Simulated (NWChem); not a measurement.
# One shape, several levels: C2H7N (dimethylamine)

Aim: a comparison of 6 runs (BLYP/cc-pVDZ, PBE/cc-pVDZ, SVWN5/cc-pVDZ, MP2/cc-pVDZ, CCSD/cc-pVDZ, CCSD(T)/cc-pVDZ) of C2H7N (dimethylamine). 

The results are computed with NWChem 7.3.0.

**Experimental background.**

Dimethylamine, (CH₃)₂NH: gas-phase measurements

Q: What are the shape and polarity of the free molecule?
A: A reference work gives a C–N bond length of 1.455 Å and a C–N–C angle of 111.5° [4]. The compiled total dipole moment is 1.03 D [3].

Q: How high is the barrier to inversion at nitrogen?
A: Microwave spectroscopy gives 4.4 ± 1.1 kcal/mol [2]. The uncertainty is a quarter of the barrier, so the value tests a calculation only coarsely.

Q: What are the thermochemical values of the gas?
A: At 298.15 K the compiled enthalpy of formation from the elements is −4.41 kcal/mol, and the standard entropy is 65.24 cal/(mol K) [1].

Q: How strongly are the N–H hydrogen and an added proton bound?
A: The compiled N–H bond dissociation enthalpy is 382.8 ± 8.4 kJ/mol at 298 K [6]. This is an older value, and later work puts it about 13 kJ/mol higher. The compiled proton affinity, for protonation at nitrogen, is 922.6 kJ/mol [7]; it rests on an older scale, and the modern evaluated value is about 7 kJ/mol higher. Zero-point energy lowers both quantities relative to purely electronic energy differences, by roughly 30 to 40 kJ/mol.

Q: What is known of the dimer?
A: In photoionization of neutral clusters, the protonated monomer appears from the dimer at 8.1 eV [5]. This is an ion-yield threshold, not the ionization energy of the single molecule.

Sources

[1] a printed reference work, on physical properties and handling of methylamines
[2] a printed reference work, on pyramidal nitrogen inversion barriers and tunneling splittings
[3] a printed reference work, on electric dipole moments of carbon-containing molecules
[4] a printed reference work, on structures of covalent nitrogen compounds and metal amides
[5] a printed reference work, on photoionization of ammonia and alkylamine clusters
[6] a printed reference work, on bond dissociation energies of polyatomic molecules
[7] a printed reference work, on basicity and complexation of saturated heterocycles

The runs below aren't set against these values.

## (1) The system as given

C2H7N has 10 atoms, charge 0, and is taken as a singlet. SMILES: `CNC`. Geometry: relaxed at PBE0-D4/def2-TZVP.

Bond lengths: C1–N2 1.445 Å, N2–C3 1.445 Å, C1–H4 1.092 Å, C1–H5 1.094 Å, C1–H6 1.104 Å, N2–H7 1.011 Å, C3–H8 1.094 Å, C3–H9 1.092 Å, C3–H10 1.104 Å. Some angles: C1–N2–C3 112.8°, C1–N2–H7 109.8°, C3–N2–H7 109.8°, N2–C1–H4 110.0°, N2–C1–H5 109.4°, N2–C1–H6 114.0°, N2–C3–H8 109.4°, N2–C3–H9 110.0°, N2–C3–H10 114.0°, H4–C1–H5 107.5°.

## (2) Energy and forces at BLYP/cc-pVDZ (run 1)

c2h7n.xyz reads:

```xyz
10
C2H7N gradient
C     -0.856700     0.407300    -0.748800
N     -0.459900    -0.174400     0.512500
C      0.945800    -0.503900     0.558500
H     -1.910600     0.690500    -0.714000
H     -0.740700    -0.334800    -1.544500
H     -0.268400     1.295100    -1.038900
H     -0.689100     0.456900     1.268600
H      1.158300    -1.294800    -0.167100
H      1.207400    -0.885700     1.547500
H      1.613700     0.343700     0.326200
```

run.py reads:

```python
from ase.io import read
from ase.calculators.nwchem import NWChem

mol = read('c2h7n.xyz')

calc = NWChem(
    label='c2h7n',
    theory='dft',
    memory='2200 mb',
    basis='cc-pVDZ',
    basispar='spherical bse',
    dft={'xc': 'becke88 lyp', 'mult': '1', 'grid': 'xfine', 'convergence': 'energy 1e-08', 'iterations': '100', 'mulliken': None},
)
mol.calc = calc

forces = mol.get_forces()
print(f"energy = {mol.get_potential_energy():.6f} eV")
print("forces (eV/A):")
for s, f in zip(mol.symbols, forces):
    print(f"{s:2s} {f[0]:10.5f} {f[1]:10.5f} {f[2]:10.5f}")
print("dipole (e A):", mol.get_dipole_moment().round(4))
```

Started as:

```
export ASE_NWCHEM_COMMAND="nwchem PREFIX.nwi > PREFIX.nwo"
python run.py
```

What it wrote:

```text
energy = -3675.681789 eV
forces (eV/A):
C    -0.05286    0.03759    0.06109
N    -0.37734   -0.69404    0.03636
C    -0.02108    0.02247    0.08814
H    -0.55397    0.16563   -0.01584
H     0.05780   -0.36078   -0.45689
H     0.30056    0.52173   -0.25140
H    -0.15144    0.48419    0.54590
H     0.16064   -0.41369   -0.38417
H     0.17401   -0.20168    0.50990
H     0.46367    0.43858   -0.13318
dipole (e A): [0.0434 0.1464 0.0422]
```

The calculator wrote c2h7n.nwi:

```
title "c2h7n"

permanent_dir c2h7n

scratch_dir c2h7n

start c2h7n

geometry units angstrom nocenter noautosym noautoz
  C  -8.5670000000000002e-01 4.0730000000000000e-01 -7.4880000000000002e-01
  N  -4.5989999999999998e-01 -1.7440000000000000e-01 5.1249999999999996e-01
  C  9.4579999999999997e-01 -5.0390000000000001e-01 5.5850000000000000e-01
  H  -1.9106000000000001e+00 6.9050000000000000e-01 -7.1399999999999997e-01
  H  -7.4070000000000003e-01 -3.3479999999999999e-01 -1.5445000000000000e+00
  H  -2.6840000000000003e-01 1.2950999999999999e+00 -1.0388999999999999e+00
  H  -6.8910000000000005e-01 4.5689999999999997e-01 1.2685999999999999e+00
  H  1.1583000000000001e+00 -1.2948000000000000e+00 -1.6710000000000000e-01
  H  1.2074000000000000e+00 -8.8570000000000004e-01 1.5475000000000001e+00
  H  1.6136999999999999e+00 3.4370000000000001e-01 3.2619999999999999e-01
end

memory 2200 mb

basis spherical bse noprint
   * library cc-pVDZ
end

dft
  xc becke88 lyp
  mult 1
  grid xfine
  convergence energy 1e-08
  iterations 100
  mulliken
end

task dft gradient
```

c2h7n.nwo:

```text
Northwest Computational Chemistry Package (NWChem) 7.3.0
             --------------------------------------------------------

           Job information
           ---------------

    nwchem branch   = 7.3.0
    use scalapack   = T
    input           = c2h7n.nwi
    prefix          = c2h7n.
    data base       = c2h7n/c2h7n.db
    status          = startup
    nproc           =        1

           Memory information
           ------------------

    heap     =     72089596 doubles =      550.0 Mbytes
    stack    =     72089601 doubles =      550.0 Mbytes
    global   =    144179200 doubles =     1100.0 Mbytes (distinct from heap & stack)
    total    =    288358397 doubles =     2200.0 Mbytes
    verify   = yes
    hardfail = no

[... 108 lines left out ...]
  convergence criterion.
[... 36 lines left out ...]
          Spatial weights used:  Erf1
[... 72 lines left out ...]
         Total DFT energy =     -135.078815383226
[... 3 lines left out ...]
 Nuclear repulsion energy =       84.520065298924
[... 608 lines left out ...]
          Convergence on gradient requested:  5.00D-04
[... 23 lines left out ...]
          total energy or number of iterations.
[... 26 lines left out ...]
                         DFT ENERGY GRADIENTS

    atom               coordinates                        gradient
                 x          y          z           x          y          z
   1 C      -1.618928   0.769685  -1.415027    0.001028  -0.000731  -0.001188
   2 N      -0.869085  -0.329568   0.968485    0.007338   0.013497  -0.000707
   3 C       1.787303  -0.952233   1.055412    0.000410  -0.000437  -0.001714
[... 6 lines of this table left out ...]
  10 H       3.049451   0.649499   0.616429   -0.009017  -0.008529   0.002590

                 ----------------------------------------
                 |  Time  |  1-e(secs)   |  2-e(secs)   |
                 ----------------------------------------
                 |  CPU   |       0.00   |       1.30   |
                 ----------------------------------------
                 |  WALL  |       0.00   |       1.30   |
                 ----------------------------------------

 Task  times  cpu:       28.8s     wall:       28.8s
 Total times  cpu:       28.8s     wall:       28.8s
```

Run time: 30 s. Hardware: 1 thread of Intel Xeon 6975P-C (Granite Rapids), shared host; peak memory 0.14 GiB.

## (3) Energy and gradient at PBE/cc-pVDZ (run 2)

c2h7n.nw reads:

```
start c2h7n
title "C2H7N"
memory 2200 mb

geometry units angstroms noautosym nocenter noautoz
  C     -0.856700     0.407300    -0.748800
  N     -0.459900    -0.174400     0.512500
  C      0.945800    -0.503900     0.558500
  H     -1.910600     0.690500    -0.714000
  H     -0.740700    -0.334800    -1.544500
  H     -0.268400     1.295100    -1.038900
  H     -0.689100     0.456900     1.268600
  H      1.158300    -1.294800    -0.167100
  H      1.207400    -0.885700     1.547500
  H      1.613700     0.343700     0.326200
end

basis spherical bse
  * library cc-pVDZ
end

dft
  xc xpbe96 cpbe96
  grid xfine
  convergence energy 1e-08
  iterations 100
  mulliken
end

task dft gradient
```

Started as:

```
nwchem c2h7n.nw > c2h7n.out
```

What it wrote:

```text
[...]
          Wavefunction type:  closed shell.
          No. of atoms     :    10
          No. of electrons :    26
[...]
          Charge           :     0
          Spin multiplicity:     1
[...]
          AO basis - number of functions:    77
[...]
              XC Information
              --------------
          PerdewBurkeErnzerhof Exchange Functional  1.000
            Perdew 1991 LDA Correlation Functional  1.000 local
           PerdewBurkeErnz. Correlation Functional  1.000 non-local
[...]
 d= 0,ls=0.0,diis     1   -134.9419337919 -2.19D+02  9.38D-03  3.14D-01     3.8
[...]
 d= 0,ls=0.0,diis     8   -134.9734836864 -1.25D-09  3.21D-06  8.90D-08    24.5
         Total DFT energy =     -134.973483686404
      One electron energy =     -348.295314192526
           Coulomb energy =      149.011320971251
    Exchange-Corr. energy =      -20.209555764053
 Nuclear repulsion energy =       84.520065298924
[...]
      Total Density - Mulliken Population Analysis
     ---------------------------------------------
    Atom       Charge   Shell Charges
 -----------   ------   -------------------------------------------------------
    1 C    6     5.99   2.02  0.67  0.35  2.11  0.78  0.07
    2 N    7     7.20   2.01  0.75  0.69  2.44  1.28  0.03
    3 C    6     5.99   2.02  0.67  0.35  2.11  0.78  0.07
    4 H    1     0.98   0.75  0.20  0.03
    5 H    1     0.97   0.75  0.19  0.03
    6 H    1     1.00   0.75  0.22  0.03
    7 H    1     0.93   0.75  0.12  0.05
    8 H    1     0.97   0.75  0.19  0.03
    9 H    1     0.98   0.75  0.20  0.03
   10 H    1     1.00   0.75  0.22  0.03
[...]
  wavefunction    = closed shell
                         DFT ENERGY GRADIENTS
    atom               coordinates                        gradient
                 x          y          z           x          y          z
   1 C      -1.618928   0.769685  -1.415027   -0.001763   0.001076  -0.006444
   2 N      -0.869085  -0.329568   0.968485    0.004177   0.013079   0.003360
   3 C       1.787303  -0.952233   1.055412    0.006056  -0.002897  -0.000851
   4 H      -3.610510   1.304856  -1.349264    0.010637  -0.002989   0.000146
   5 H      -1.399720  -0.632680  -2.918682   -0.001113   0.007122   0.008611
   6 H      -0.507202   2.447384  -1.963236   -0.005759  -0.009867   0.004759
   7 H      -1.302210   0.863416   2.397306    0.002474  -0.009148  -0.009780
   8 H       2.188870  -2.446817  -0.315773   -0.002843   0.008015   0.007393
   9 H       2.281655  -1.673730   2.924351   -0.003104   0.003944  -0.009776
  10 H       3.049451   0.649499   0.616429   -0.008764  -0.008334   0.002581
[...]
```

It took 30 s on 1 thread of Intel Xeon 6975P-C (Granite Rapids), shared host; peak memory 0.14 GiB.

Runs 3 to 4 aren't shown in full; the table further down has their settings and results.

## (4) The energy at CCSD/cc-pVDZ (run 5)

run.py reads:

```python
from ase import Atoms
from ase.calculators.nwchem import NWChem

system = Atoms(['C', 'N', 'C', 'H', 'H', 'H', 'H', 'H', 'H', 'H'], positions=[
    [-0.856700, 0.407300, -0.748800],
    [-0.459900, -0.174400, 0.512500],
    [0.945800, -0.503900, 0.558500],
    [-1.910600, 0.690500, -0.714000],
    [-0.740700, -0.334800, -1.544500],
    [-0.268400, 1.295100, -1.038900],
    [-0.689100, 0.456900, 1.268600],
    [1.158300, -1.294800, -0.167100],
    [1.207400, -0.885700, 1.547500],
    [1.613700, 0.343700, 0.326200],
])

calc = NWChem(
    label='struct',
    theory='ccsd',
    memory='2200 mb',
    basis='cc-pVDZ',
    basispar='spherical bse',
    scf={'nopen': '0', 'rhf': None, 'thresh': '1e-08', 'maxiter': '80', 'print': 'low'},
    ccsd={'freeze': 'core 3', 'maxiter': '60'},
    task='energy',
)
system.calc = calc

print(f"energy = {system.get_potential_energy():.6f} eV")
```

Started as:

```
export ASE_NWCHEM_COMMAND="nwchem PREFIX.nwi > PREFIX.nwo"
python run.py
```

What it wrote:

```text
energy = -3667.070464 eV
```

The calculator wrote struct.nwi:

```
title "struct"

permanent_dir struct

scratch_dir struct

start struct

geometry units angstrom nocenter noautosym noautoz
  C  -8.5670000000000002e-01 4.0730000000000000e-01 -7.4880000000000002e-01
  N  -4.5989999999999998e-01 -1.7440000000000000e-01 5.1249999999999996e-01
  C  9.4579999999999997e-01 -5.0390000000000001e-01 5.5850000000000000e-01
  H  -1.9106000000000001e+00 6.9050000000000000e-01 -7.1399999999999997e-01
  H  -7.4070000000000003e-01 -3.3479999999999999e-01 -1.5445000000000000e+00
  H  -2.6840000000000003e-01 1.2950999999999999e+00 -1.0388999999999999e+00
  H  -6.8910000000000005e-01 4.5689999999999997e-01 1.2685999999999999e+00
  H  1.1583000000000001e+00 -1.2948000000000000e+00 -1.6710000000000000e-01
  H  1.2074000000000000e+00 -8.8570000000000004e-01 1.5475000000000001e+00
  H  1.6136999999999999e+00 3.4370000000000001e-01 3.2619999999999999e-01
end

memory 2200 mb

basis spherical bse noprint
   * library cc-pVDZ
end

scf
  nopen 0
  rhf
  thresh 1e-08
  maxiter 80
  print low
end
ccsd
  freeze core 3
  maxiter 60
end

task ccsd energy
```

struct.nwo:

```text
Northwest Computational Chemistry Package (NWChem) 7.3.0
             --------------------------------------------------------

           Job information
           ---------------

    nwchem branch   = 7.3.0
    use scalapack   = T
    input           = struct.nwi
    prefix          = struct.
    data base       = struct/struct.db
    status          = startup
    nproc           =        1

           Memory information
           ------------------

    heap     =     72089596 doubles =      550.0 Mbytes
    stack    =     72089601 doubles =      550.0 Mbytes
    global   =    144179200 doubles =     1100.0 Mbytes (distinct from heap & stack)
    total    =    288358397 doubles =     2200.0 Mbytes
    verify   = yes
    hardfail = no

[... 37 lines left out ...]
            Nuclear Dipole moment (a.u.)
[... 77 lines left out ...]
         Total SCF energy =   -134.251363032851
[... 1 line left out ...]
      Two-electron energy =    129.214205347568
[... 21 lines left out ...]
 Reference energy:           -134.251363032850918
[... 1 line left out ...]
 Total MP2 energy:           -134.718421469572689
[... 21 lines left out ...]
  Failed reading restart vector from struct/struct.t2
[... 3 lines left out ...]
             energy      energy      error      ampl     ampl      Block
[... 11 lines left out ...]
 Reference energy:            -134.251363032850918
[... 1 line left out ...]
 Total CCSD energy:           -134.762355029281821
[... 1 line left out ...]
 --------------------------------
 Spin Component Scaled (SCS) CCSD
 --------------------------------
 Same spin contribution:                 -0.098131373060924
 Same spin scaling factor:                1.130000000000000
 Opposite spin contribution:             -0.412860623369976
 Opposite spin scaling fact.:             1.270000000000000
 SCS-CCSD correlation energy:            -0.635221443238714
 Total SCS-CCSD energy:                -134.886584476089638

 routine      calls  cpu(0)   cpu-min  cpu-ave  cpu-max   i/o
 aoccsd          1     0.01     0.01     0.01     0.01    0.00
 iterdrv         1     0.02     0.02     0.02     0.02    0.00
 pampt          11     0.06     0.06     0.06     0.06    0.00
[... 9 lines of this table left out ...]
 Total                36.09    36.09    36.09    36.09    0.00

 Task  times  cpu:       46.9s     wall:       46.9s
 Total times  cpu:       46.9s     wall:       46.9s
```

Wall time 48 s (1 thread of Intel Xeon 6975P-C (Granite Rapids), shared host); peak memory 0.16 GiB.

## (5) A single-point energy at CCSD(T)/cc-pVDZ (run 6)

a.nw reads:

```
start a
memory total 2200 mb
geometry units angstroms noautosym nocenter noautoz
  C       -0.856700       0.407300      -0.748800
  N       -0.459900      -0.174400       0.512500
  C        0.945800      -0.503900       0.558500
  H       -1.910600       0.690500      -0.714000
  H       -0.740700      -0.334800      -1.544500
  H       -0.268400       1.295100      -1.038900
  H       -0.689100       0.456900       1.268600
  H        1.158300      -1.294800      -0.167100
  H        1.207400      -0.885700       1.547500
  H        1.613700       0.343700       0.326200
end
basis spherical bse
  * library cc-pVDZ
end
scf
  thresh 1e-08
  maxiter 80
end
ccsd
  freeze core 3
  maxiter 60
end
task ccsd(t) energy
```

Started as:

```
nwchem a.nw > a.out
```

What it wrote:

```text
[...]
  functions       =    77
[...]
  wavefunction    = RHF
[...]
         Total SCF energy =   -134.251363032836
      One-electron energy =   -347.985633679295
      Two-electron energy =    129.214205347536
 Nuclear repulsion energy =     84.520065298924
        Time for solution =      8.2s
[...]
 Total MP2 energy:           -134.718421469557455
[...]
             energy      energy      error      ampl     ampl      Block
                                                time     time      time
[...]
 Total CCSD energy:           -134.762355029266843
[...]
 Total CCSD+T(CCSD) energy:           -134.776042212198291
[...]
 Total CCSD(T) energy:                -134.775721463834856
[...]
```

Wall time 56 s (1 thread of Intel Xeon 6975P-C (Granite Rapids), shared host); peak memory 0.19 GiB.

## (6) Overview of the runs

```tsv
run	level	integration grid	iteration cap	energy (Eh)	dipole moment (D)	HOMO energy (eV)	LUMO energy (eV)	wall time
1	BLYP/cc-pVDZ	xfine	100	-135.078815	0.76	-4.48	1.07	30 s
2	PBE/cc-pVDZ	xfine	100	-134.973484	0.79	-4.60	1.10	30 s
3	SVWN5/cc-pVDZ	xfine	100	-133.929299	0.81	-4.63	0.93	15 s
4	MP2/cc-pVDZ	–	80	-134.718421	0.90	-9.86	5.01	23 s
5	CCSD/cc-pVDZ	–	80	-134.762355	–	–	–	48 s
6	CCSD(T)/cc-pVDZ	–	80	-134.775721	–	-9.86	5.01	56 s
```

## (7) What came out

| quantity | value |
| --- | --- |
| run 6: total energy | -134.77572 Eh |
| run 6: HOMO energy (Hartree–Fock orbitals) | -9.86 eV |
| run 6: LUMO energy (Hartree–Fock orbitals) | 5.01 eV |
| run 6: HOMO–LUMO gap (Hartree–Fock orbitals) | 14.86 eV |
| run 6: correlation energy (3 core orbitals frozen) | -524.4 mEh |
| run 6: (T) correction | -13.37 mEh |

Over runs 1, 2, 3, 4 the dipole moment (its size) runs from 0.76 D (BLYP/cc-pVDZ) to 0.90 D (MP2/cc-pVDZ). Over runs 1, 2, 3 the HOMO–LUMO gap runs from 5.55 eV (BLYP/cc-pVDZ) to 5.70 eV (PBE/cc-pVDZ). Totals of different functionals can't be ranked against each other. All runs together took 3.4 min, the longest 56 s.
